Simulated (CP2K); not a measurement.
# SVWN5/def2-TZVPP run of GeF2 (SMILES [F][Ge][F])

Aim: the vertical singlet–triplet gap of GeF2 at SVWN5/def2-TZVPP, from 2 runs. 

The calculation is run with CP2K 2026.2.

**What is known from experiment.**

Gas-phase and matrix data for the germanium difluoride molecule, GeF₂

All values here are compiled in reference works and describe the single GeF₂ molecule, not the solid difluoride. The structure is the best established part. Microwave spectroscopy of the gas gives an equilibrium Ge–F bond length of 1.7321 Å [3] and an equilibrium F–Ge–F angle of 97.17° [3] or 97.15° [4]. Being equilibrium parameters, they can be set directly beside a computed energy minimum. The electric dipole moment of the gas-phase molecule is 2.61 D [2].

The electronic origin T₀₀ of the lowest-lying ³B₁ state, measured from the ¹A₁ ground state by electronic spectroscopy of the gas, is 30582.7 cm⁻¹ [5]. It connects the vibrational ground levels of the two states and is neither a vertical excitation energy nor a difference between potential minima.

For the molecule held in a matrix, two sets of stretching wavenumbers are compiled. One places the symmetric stretch ν₁ at 692 cm⁻¹ and the antisymmetric stretch ν₃ at 663 cm⁻¹ [6]; the other has 685 and 655 cm⁻¹ [7]. The sets differ by 7 to 8 cm⁻¹, but in both the symmetric stretch is the higher of the two. The bend ν₂ is given as 263 cm⁻¹ [7], a value that may come from gas-phase work rather than from a matrix. Anharmonicity lowers the observed stretching fundamentals by roughly 1% relative to computed harmonic wavenumbers.

The enthalpy of formation of the gas from the elements at 298 K is −574 ± 20 kJ/mol [1]. An uncertainty of that size, about 0.2 eV per molecule, allows only a coarse check on computed energies.

Sources

[1] a printed reference work, on enthalpies of formation of free radicals
[2] a printed reference work, on electric dipole moments of small molecules
[3] a printed reference work, on gas-phase molecular structures, bond lengths and angles
[4] a printed reference work, on gas-phase structures of small inorganic molecules
[5] a printed reference work, on spectroscopy of triatomic heavy carbene analogs
[6] a printed reference work, on vibrational frequencies of triatomic metal halide molecules
[7] a printed reference work, on vibrational frequencies of triatomic metal halides

The runs below aren't set against these values.

## Step 1: The system as given

The species is GeF2 (3 atoms), meant as a singlet with charge 0. SMILES: `[F][Ge][F]`. Geometry: relaxed at PBE0-D4/def2-TZVP.

Bond lengths: F1–Ge2 1.745 Å, Ge2–F3 1.745 Å. Angles: F1–Ge2–F3 97.2°.

## Step 2: The energy at SVWN5/def2-TZVPP

Contents of gas.inp:

```
&global
  project gas
  run_type ENERGY
  print_level MEDIUM
&end global
&force_eval
  method Quickstep
  &dft
    basis_set_file_name ./def2_tzvpp.basis
    potential_file_name POTENTIAL
    &qs
      method GAPW
      eps_default 1.0E-10
    &end qs
    &mgrid
      cutoff 280
      rel_cutoff 50
      ngrids 4
    &end mgrid
    &poisson
      periodic NONE
      poisson_solver MULTIPOLE
    &end poisson
    &scf
      scf_guess ATOMIC
      eps_scf 1.0E-05
      max_scf 40
      &ot
        minimizer DIIS
        preconditioner FULL_ALL
      &end ot
      &outer_scf
        eps_scf 1.0E-05
        max_scf 5
      &end outer_scf
    &end scf
    &xc
      &xc_functional
        &lda_x
        &end lda_x
        &lda_c_vwn
        &end lda_c_vwn
      &end xc_functional
    &end xc
    &print
      &moments
        periodic F
        reference COM
        max_moment 1
      &end moments
      &mo_cubes
        nlumo 2
        nhomo -1
        write_cube F
      &end mo_cubes
      &lowdin ON
      &end lowdin
      &hirshfeld OFF
      &end hirshfeld
    &end print
  &end dft
  &subsys
    &cell
      abc 8.3 9.4 7.8
      periodic NONE
    &end cell
    &coord
      F     -0.675900    -1.101800    -0.497500
      Ge     0.637500    -0.295200     0.320200
      F      0.027600     1.332100     0.164100
    &end coord
    &topology
      &center_coordinates
      &end center_coordinates
    &end topology
    &kind F
      basis_set def2-TZVPP
      potential ALL
      lebedev_grid 194
      radial_grid 100
    &end kind
    &kind Ge
      basis_set def2-TZVPP
      potential ALL
      lebedev_grid 194
      radial_grid 100
    &end kind
  &end subsys
&end force_eval
```

Run with:

```sh
OMP_NUM_THREADS=1 cp2k.psmp gas.inp > gas.out
```

The program printed:

```text
CP2K| version string:                                       CP2K version 2026.2
[...]
 GLOBAL| Method name                                                        CP2K
[...]
 GLOBAL| Run type                                                         ENERGY
[...]
 DFT| Spin restricted Kohn-Sham (RKS) calculation                            RKS
 DFT| Multiplicity                                                             1
[...]
 DFT| Charge                                                                   0
[...]
 FUNCTIONAL| LDA_X:
[...]
 FUNCTIONAL| LDA_C_VWN:
[...]
 QS| Method:                                                                GAPW
[...]
 QS| Density cutoff [a.u.]:                                                140.0
[...]
 QS| Relative density cutoff [a.u.]:                                        25.0
[...]
                             - Atoms:                                          3
[...]
                             - Spherical basis functions:                    110
[...]
 Number of electrons:                                                         50
[...]
     1 OT DIIS     0.15E+00    0.4     0.54398840     -2198.1228276888 -2.20E+03
[...]
    15 OT DIIS     0.15E+00    0.4     0.00000523     -2272.4659494568 -3.14E-08
  *** SCF run converged in    15 steps ***
[...]
  Overlap energy of the core charge distribution:               0.00000264355812
  Self energy of the core charge distribution:               -744.06208821487644
  Core Hamiltonian energy:                                  -1713.14307711972106
  Hartree energy:                                              78.80214308017072
  Exchange-correlation energy:                                -18.42796485594239
[...]
                     Mulliken Population Analysis
 #  Atom  Element  Kind  Atomic population                           Net charge
       1     F        1          9.302836                             -0.302836
       2     Ge       2         31.394113                              0.605887
       3     F        1          9.303052                             -0.303052
 # Total charge                             50.000000                  0.000000
[...]
  Dipole moment [Debye]
    X=  0.1963174E+01 Y= -0.8540952E+00 Z=  0.9946023E+00  Total=      2.3606704
[...]
 WARNING : did not converge in ot_eigensolver
 number of iterations          299  exceeded maximum
 current gradient / target gradient   5.3039137611221319E-005  /    1.0000000000000001E-005
[...]
 HOMO - LUMO gap [eV] :    4.285415
 ENERGY| Total FORCE_EVAL ( QS ) energy [hartree]          -2272.465949456772705
[...]
```

Run time: 25 s. Hardware: 1 thread of Arm Neoverse V2, shared host; peak memory 0.43 GiB.

## Step 3: The triplet

Contents of molecule.xyz:

```xyz
3

F     -0.675900    -1.101800    -0.497500
Ge     0.637500    -0.295200     0.320200
F      0.027600     1.332100     0.164100
```

Contents of calc.inp:

```
&GLOBAL
  PROJECT calc
  RUN_TYPE ENERGY
  PRINT_LEVEL MEDIUM
&END GLOBAL
&FORCE_EVAL
  METHOD QS
  &DFT
    BASIS_SET_FILE_NAME ./def2_tzvpp.basis
    POTENTIAL_FILE_NAME POTENTIAL
    CHARGE 0
    MULTIPLICITY 3
    UKS T
    &QS
      METHOD GAPW
      EPS_DEFAULT 1.0E-10
    &END QS
    &MGRID
      CUTOFF 280
      REL_CUTOFF 50
      NGRIDS 4
    &END MGRID
    &POISSON
      PERIODIC NONE
      POISSON_SOLVER MULTIPOLE
    &END POISSON
    &SCF
      SCF_GUESS ATOMIC
      EPS_SCF 1.0E-05
      MAX_SCF 40
      &OT ON
        MINIMIZER DIIS
        PRECONDITIONER FULL_ALL
      &END OT
      &OUTER_SCF
        EPS_SCF 1.0E-05
        MAX_SCF 2
      &END OUTER_SCF
    &END SCF
    &XC
      &XC_FUNCTIONAL
        &LDA_X
        &END LDA_X
        &LDA_C_VWN
        &END LDA_C_VWN
      &END XC_FUNCTIONAL
    &END XC
    &PRINT
      &MOMENTS
        PERIODIC F
        REFERENCE COM
        MAX_MOMENT 1
      &END MOMENTS
      &MO_CUBES
        NLUMO 2
        NHOMO -1
        WRITE_CUBE F
      &END MO_CUBES
      &LOWDIN ON
      &END LOWDIN
      &HIRSHFELD OFF
      &END HIRSHFELD
    &END PRINT
  &END DFT
  &SUBSYS
    &CELL
      ABC [angstrom] 8.3 9.4 7.8
      PERIODIC NONE
    &END CELL
    &TOPOLOGY
      COORD_FILE_NAME molecule.xyz
      COORD_FILE_FORMAT XYZ
      &CENTER_COORDINATES
      &END CENTER_COORDINATES
    &END TOPOLOGY
    &KIND F
      BASIS_SET def2-TZVPP
      POTENTIAL ALL
      LEBEDEV_GRID 194
      RADIAL_GRID 100
    &END KIND
    &KIND Ge
      BASIS_SET def2-TZVPP
      POTENTIAL ALL
      LEBEDEV_GRID 194
      RADIAL_GRID 100
    &END KIND
  &END SUBSYS
&END FORCE_EVAL
```

Run with:

```sh
OMP_NUM_THREADS=1 cp2k.psmp calc.inp > calc.out
```

The program printed:

```text
CP2K| version string:                                       CP2K version 2026.2
[...]
 GLOBAL| Method name                                                        CP2K
[...]
 GLOBAL| Run type                                                         ENERGY
[...]
 DFT| Spin unrestricted (spin-polarized) Kohn-Sham calculation               UKS
 DFT| Multiplicity                                                             3
[...]
 DFT| Charge                                                                   0
[...]
 FUNCTIONAL| LDA_X:
[...]
 FUNCTIONAL| LDA_C_VWN:
[...]
 QS| Method:                                                                GAPW
[...]
 QS| Density cutoff [a.u.]:                                                140.0
[...]
 QS| Relative density cutoff [a.u.]:                                        25.0
[...]
                             - Atoms:                                          3
[...]
                             - Spherical basis functions:                    110
[...]
 Number of electrons:                                                         26
[...]
     1 OT DIIS     0.15E+00    0.7     0.31975840     -2160.3039371593 -2.16E+03
[...]
    12 OT DIIS     0.15E+00    0.8     0.00000360     -2272.3229057382 -8.75E-08
  *** SCF run converged in    12 steps ***
[...]
  Overlap energy of the core charge distribution:               0.00000264355812
  Self energy of the core charge distribution:               -744.06208821487644
  Core Hamiltonian energy:                                  -1713.17075461113745
  Hartree energy:                                              78.96614234105135
  Exchange-correlation energy:                                -18.34972870602373
[...]
                     Mulliken Population Analysis
 #  Atom  Element  Kind  Atomic population (alpha,beta) Net charge  Spin moment
       1     F        1         4.710769     4.532964    -0.243733     0.177805
       2     Ge       2        16.578124    14.933345     0.488531     1.644780
       3     F        1         4.711107     4.533692    -0.244798     0.177415
 # Total charge and spin       26.000000    24.000000     0.000000     2.000000
[...]
  Dipole moment [Debye]
    X=  0.1867906E+01 Y= -0.8149955E+00 Z=  0.9487005E+00  Total=      2.2479597
[...]
 WARNING : did not converge in ot_eigensolver
 number of iterations          299  exceeded maximum
 current gradient / target gradient   3.1818486744680571E-005  /    1.0000000000000001E-005
[...]
 HOMO - LUMO gap [eV] :    2.059696
 ENERGY| Total FORCE_EVAL ( QS ) energy [hartree]          -2272.322905738235022
[...]
```

Run time: 43 s. Hardware: 1 thread of Arm Neoverse V2, shared host; peak memory 0.47 GiB.

## Step 4: Results

Level: SVWN5/def2-TZVPP.

```
                                        quantity           value
                           singlet: total energy  -2272.46595 Eh
                          singlet: dipole moment          2.36 D
                            singlet: HOMO energy        -7.84 eV
                            singlet: LUMO energy        -3.55 eV
                          singlet: HOMO–LUMO gap         4.29 eV
                           triplet: total energy  -2272.32291 Eh
                          triplet: dipole moment          2.25 D
     triplet: HOMO energy (highest over α and β)        -4.21 eV
                                   triplet: ⟨S²⟩           2.001
vertical energy of the triplet above the singlet        3.892 eV
```

**Reading.** At this shape the triplet lies 3.89 eV (90 kcal/mol) above the singlet.
